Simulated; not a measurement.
# InF3: the cost of one run

Method: DFT, r2SCAN, no spin polarisation, plane waves, PAW.

## 1. The system as given

It takes space group R-3c (No. 167, trigonal). The conventional cell has a = 4.671 Å, b = 4.671 Å, c = 21.544 Å, α = 90.00°, β = 90.00°, γ = 120.00°. F (site symmetry 2) is surrounded by 2 In at 2.28 Å. In (site symmetry -3) is surrounded by 6 F at 2.28 Å.

Coordinates:

```
CELL_PARAMETERS angstrom
1.42202 -4.44906 0.00000
0.00000 2.45178 -3.97555
6.24888 4.44906 0.00000
ATOMIC_POSITIONS crystal
F 0.83330 0.75000 0.75000
F 0.25000 0.33330 0.75000
F 0.66670 0.16670 0.75000
F 0.16670 0.25000 0.25000
F 0.75000 0.66670 0.25000
F 0.33330 0.83330 0.25000
In 0.00000 0.00000 0.00000
In 0.50000 0.50000 0.50000
```

It starts from an earlier solution of the starting cell (checkpoint.read).

## 2. The relaxation

input.yaml

```yaml
crystal:
  lattice:
    - [1.422016, -4.449058, 0.0]
    - [0.0, 2.45178, -3.97555]
    - [6.248877, 4.449058, 0.0]
  atoms:
    - { symbol: F, position: [0.8333, 0.75, 0.75] }
    - { symbol: F, position: [0.25, 0.3333, 0.75] }
    - { symbol: F, position: [0.6667, 0.1667, 0.75] }
    - { symbol: F, position: [0.1667, 0.25, 0.25] }
    - { symbol: F, position: [0.75, 0.6667, 0.25] }
    - { symbol: F, position: [0.3333, 0.8333, 0.25] }
    - { symbol: In, position: [0.0, 0.0, 0.0] }
    - { symbol: In, position: [0.5, 0.5, 0.5] }
  symmetry: { tolerance: 0.0003 }
kpoints:
  mp_grid: { grid: [6, 6, 6], shift: [0, 0, 0] }
magnetization:
  spin_polarized: false
scf:
  occupations: { method: fermi_dirac, width: 0.096 }
  lower_state_search: "off"
hamiltonian:
  pseudopotentials: { kind: paw }
  xc: r2scan
basis:
  ecutwfc: 500
  fft_grid_basis: typed
relax:
  max_steps: 60
  f_tol: 0.03
output:
  forces: true
  stress: true
  eigenvalues: true
  bader: true
  populations: true
  elf: true
  write_potential: true
  volumetric_format: npy
  dos:
    e_range: [-12, 8]
    de: 0.05
    projected: { site_lists: { F: [F], In: [In] } }
  write_density: true
checkpoint:
  read: saved_state
```

Run with:

```
> dft run input.yaml --threads 2 --pin off --max-ram 2560MiB --backend cpu --events-out ev --progress --plain --runs-dir out
```

Q: Estimate wall time and peak memory on 2 threads of AMD EPYC 9R45 (Zen 5), shared host.

About 34 s, with a peak of 0.98 GiB.
